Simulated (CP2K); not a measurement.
# GFN2-xTB run of AsF3 (arsenic trifluoride)

What is the energy change on altering one bond length of AsF3 (arsenic trifluoride) at GFN2-xTB? 

The calculation is run with CP2K 2026.2.

6 further runs of the same task are left out: 4 that didn't finish, 2 set aside as unsound or not needed.

**Experimental background.**

Arsenic trifluoride is a pyramidal molecule of C₃ᵥ symmetry. The values below are for the gas and are taken from reference works.

The As–F bond length is given as 1.706 Å [8], as 1.710 Å from electron diffraction and microwave work [7], and, in an older value, as 1.712 ± 0.005 Å [9]. The F–As–F angle is given as 95.8° [5], 95.9°, again from electron diffraction and microwave work [7], and 96.2° [6]. These values span 0.006 Å and 0.4°. A rotational constant of 0.1961011 cm⁻¹ is listed [10]; its size matches B, for rotation about an axis perpendicular to the threefold axis. Arsenic and fluorine each have a single stable isotope, so it refers to one isotopologue.

The vibrational frequencies are 738.5 cm⁻¹ for the symmetric stretch ν₁ (A₁), 336.8 cm⁻¹ for the symmetric bend ν₂ (A₁), 698.8 cm⁻¹ for the degenerate stretch ν₃ (E) and 262.0 cm⁻¹ for the degenerate bend ν₄ (E) [4]. Anharmonicity places observed stretching fundamentals below the harmonic frequencies, here by roughly 1%, which is far more than the last quoted digit.

The electric dipole moment is 2.59 ± 0.05 D [3]. In the ultraviolet photoelectron spectrum the first band, assigned to ionisation from an a₁ orbital, has a vertical energy of 13.00 eV [11].

The enthalpy of formation of the gas from the elements is −187.80 kcal/mol at 298 K and −186.82 kcal/mol at 0 K [2]. An older compilation gives −218.3 kcal/mol at 25 °C [1]; this is about 30 kcal/mol more negative than the usual value, near −188 kcal/mol, and is doubtful. Zero-point energy is greater in the molecule than in the elements from which it forms, so a static reaction energy should be more negative than the 0 K enthalpy, by roughly 2 kcal/mol.

Sources

[1] a printed reference work, on standard heats of formation of inorganic compounds
[2] a printed reference work, on standard thermochemical data for arsenic and barium compounds
[3] a printed reference work, on gas-phase electric dipole moments of inorganic molecules
[4] a printed reference work, on vibrational frequencies of pyramidal inorganic molecules and ions
[5] a printed reference work, on bond angles and electron pair repulsion in molecules
[6] a printed reference work, on shapes of AB3 molecules and bond angles
[7] a printed reference work, on gas-phase structures of small inorganic molecules
[8] a printed reference work, on bond lengths and angles of gas-phase molecules
[9] a printed reference work, on bonding and structure of organoarsenic and organoantimony compounds
[10] a printed reference work, on rotational constants and geometries of four-atomic molecules
[11] a printed reference work, on ultraviolet photoelectron ionization energies of small molecules

This is context; the session makes no direct comparison.

## (1) Starting point

The species is AsF3 (4 atoms), meant as a singlet with charge 0. As SMILES, `F[As](F)F`. The coordinates come from a PBE0-D4/def2-TZVP relaxation.

Bond lengths: F1–As2 1.715 Å, As2–F3 1.715 Å, As2–F4 1.715 Å. Angles: F1–As2–F3 95.9°, F1–As2–F4 95.9°, F3–As2–F4 95.9°.

## (2) A single-point energy at GFN2-xTB

gas.inp

```
&GLOBAL
    PROJECT gas
    RUN_TYPE ENERGY
    PRINT_LEVEL MEDIUM
&END GLOBAL

&FORCE_EVAL
    METHOD QUICKSTEP
    &DFT
        &QS
            METHOD XTB
            EPS_DEFAULT 1.0E-10
            &XTB
                GFN_TYPE TBLITE
                &TBLITE
                    METHOD GFN2
                &END TBLITE
                CHECK_ATOMIC_CHARGES F
            &END XTB
        &END QS
        &POISSON
            PERIODIC NONE
            POISSON_SOLVER ANALYTIC
        &END POISSON
        &SCF
            SCF_GUESS ATOMIC
            EPS_SCF 1.0E-07
            MAX_SCF 150
            ADDED_MOS 4
            &DIAGONALIZATION
                ALGORITHM STANDARD
            &END DIAGONALIZATION
            &MIXING
                METHOD DIRECT_P_MIXING
                ALPHA 0.4
            &END MIXING
        &END SCF
        &PRINT
            &MOMENTS
                PERIODIC F
                REFERENCE COM
                MAX_MOMENT 1
            &END MOMENTS
            &MO ON
                ENERGIES T
                OCCUPATION_NUMBERS T
                NDIGITS 6
                &EACH
                    QS_SCF 0
                &END EACH
                ADD_LAST NUMERIC
            &END MO
            &HIRSHFELD OFF
            &END HIRSHFELD
        &END PRINT
    &END DFT
    &SUBSYS
        &CELL
            ABC 9.7 9.8 10.5
            PERIODIC NONE
        &END CELL
        &COORD
            F     -0.445870     0.395590     1.362650
            As    -0.461950    -0.457240    -0.125630
            F      1.203970    -0.865930    -0.112740
            F     -0.296160     0.927580    -1.124280
        &END COORD
        &TOPOLOGY
            &CENTER_COORDINATES
            &END CENTER_COORDINATES
        &END TOPOLOGY
    &END SUBSYS
&END FORCE_EVAL
```

The run is started by

```console
$ OMP_NUM_THREADS=1 cp2k.psmp -i gas.inp > gas.out 2>&1
```

The log of the run:

```text
CP2K| version string:                                       CP2K version 2026.2
[...]
 GLOBAL| Method name                                                        CP2K
[...]
 GLOBAL| Run type                                                         ENERGY
[...]
                             - Atoms:                                          4
[...]
                             - Spherical basis functions:                     21
[...]
 Number of electrons:                                                         26
[...]
  *** SCF run converged in    12 steps ***
[...]
  Fermi energy:                                                -0.28002144098717
[...]
 TB_DIPOLE| Moment [Debye]         -1.62542209      -1.60889635      -0.44207537
 TB_DIPOLE| Derivative [a.u.]       0.00000000       0.00000000       0.00000000
[...]
 ENERGY| Total FORCE_EVAL ( QS ) energy [hartree]            -16.651239977573447
[...]
```

It took 0.26 s on 1 thread of Arm Neoverse V1, shared host.

## (3) The distorted shape, same level

calc.inp

```
&FORCE_EVAL
  METHOD QS
  &DFT
    &QS
      METHOD XTB
      EPS_DEFAULT 1.0E-10
      &XTB
        GFN_TYPE TBLITE
        &TBLITE
          METHOD GFN2
        &END
        CHECK_ATOMIC_CHARGES F
      &END
    &END
    &POISSON
      PERIODIC NONE
      POISSON_SOLVER ANALYTIC
    &END
    ! self-consistent field
    &SCF
      SCF_GUESS ATOMIC
      EPS_SCF 1.0E-07
      MAX_SCF 150
      ADDED_MOS 4
      &DIAGONALIZATION
        ALGORITHM STANDARD
      &END
      &MIXING
        METHOD DIRECT_P_MIXING
        ALPHA 0.4
      &END
    &END
    &PRINT
      &MOMENTS
        PERIODIC F
        REFERENCE COM
        MAX_MOMENT 1
      &END
      &MO ON
        ENERGIES T
        OCCUPATION_NUMBERS T
        NDIGITS 6
        &EACH
          QS_SCF 0
        &END
        ADD_LAST NUMERIC
      &END
      &HIRSHFELD OFF
      &END
    &END
  &END
  ! structure
  &SUBSYS
    &CELL
      ABC 9.7 9.8 10.7
      PERIODIC NONE
    &END
    &COORD
      F     -0.443458     0.523517     1.585896
      As    -0.461950    -0.457240    -0.125630
      F      1.203970    -0.865930    -0.112740
      F     -0.296160     0.927580    -1.124280
    &END
    &TOPOLOGY
      &CENTER_COORDINATES
      &END
    &END
  &END
&END

&GLOBAL
  PROJECT calc
  RUN_TYPE ENERGY
  PRINT_LEVEL MEDIUM
&END
```

The run is started by

```console
$ OMP_NUM_THREADS=1 cp2k.psmp calc.inp > calc.out
```

The log of the run:

```text
CP2K| version string:                                       CP2K version 2026.2
[...]
 GLOBAL| Method name                                                        CP2K
[...]
 GLOBAL| Run type                                                         ENERGY
[...]
                             - Atoms:                                          4
[...]
                             - Spherical basis functions:                     21
[...]
 Number of electrons:                                                         26
[...]
  *** SCF run converged in    16 steps ***
[...]
  Fermi energy:                                                -0.34275806952333
[...]
 TB_DIPOLE| Moment [Debye]         -1.43677452      -1.82515454      -1.10528537
 TB_DIPOLE| Derivative [a.u.]       0.00000000       0.00000000       0.00000000
[...]
 ENERGY| Total FORCE_EVAL ( QS ) energy [hartree]            -16.640823290084867
[...]
```

It took 0.28 s on 1 thread of Arm Neoverse V1, shared host.

## (4) Outcome

At GFN2-xTB:

| quantity | value |
| --- | --- |
| first shape: total energy | -16.65124 Eh |
| first shape: dipole moment (from atomic charges alone) | 2.33 D |
| first shape: HOMO energy | -13.96 eV |
| first shape: LUMO energy | -6.71 eV |
| first shape: HOMO–LUMO gap | 7.25 eV |
| first shape: dispersion energy | -4.15 kJ/mol |
| distorted shape: total energy | -16.64082 Eh |
| distorted shape: dipole moment (from atomic charges alone) | 2.57 D |
| distorted shape: HOMO energy | -13.86 eV |
| distorted shape: LUMO energy | -8.43 eV |
| distorted shape: HOMO–LUMO gap | 5.43 eV |
| distorted shape: dispersion energy | -4.12 kJ/mol |
| energy change with the F1–As2 bond stretched from 1.715 to 1.973 Å | 0.283 eV |

In words: With the F1–As2 bond stretched from 1.715 to 1.973 Å the energy rises by 0.28 eV (6.5 kcal/mol). The first shape isn't relaxed at this level, so the change isn't measured from a minimum. The dipole (first shape) comes from point charges on the atoms alone, without atomic dipoles, so it is partial. The dipole (distorted shape) comes from point charges on the atoms alone, without atomic dipoles, so it is partial.
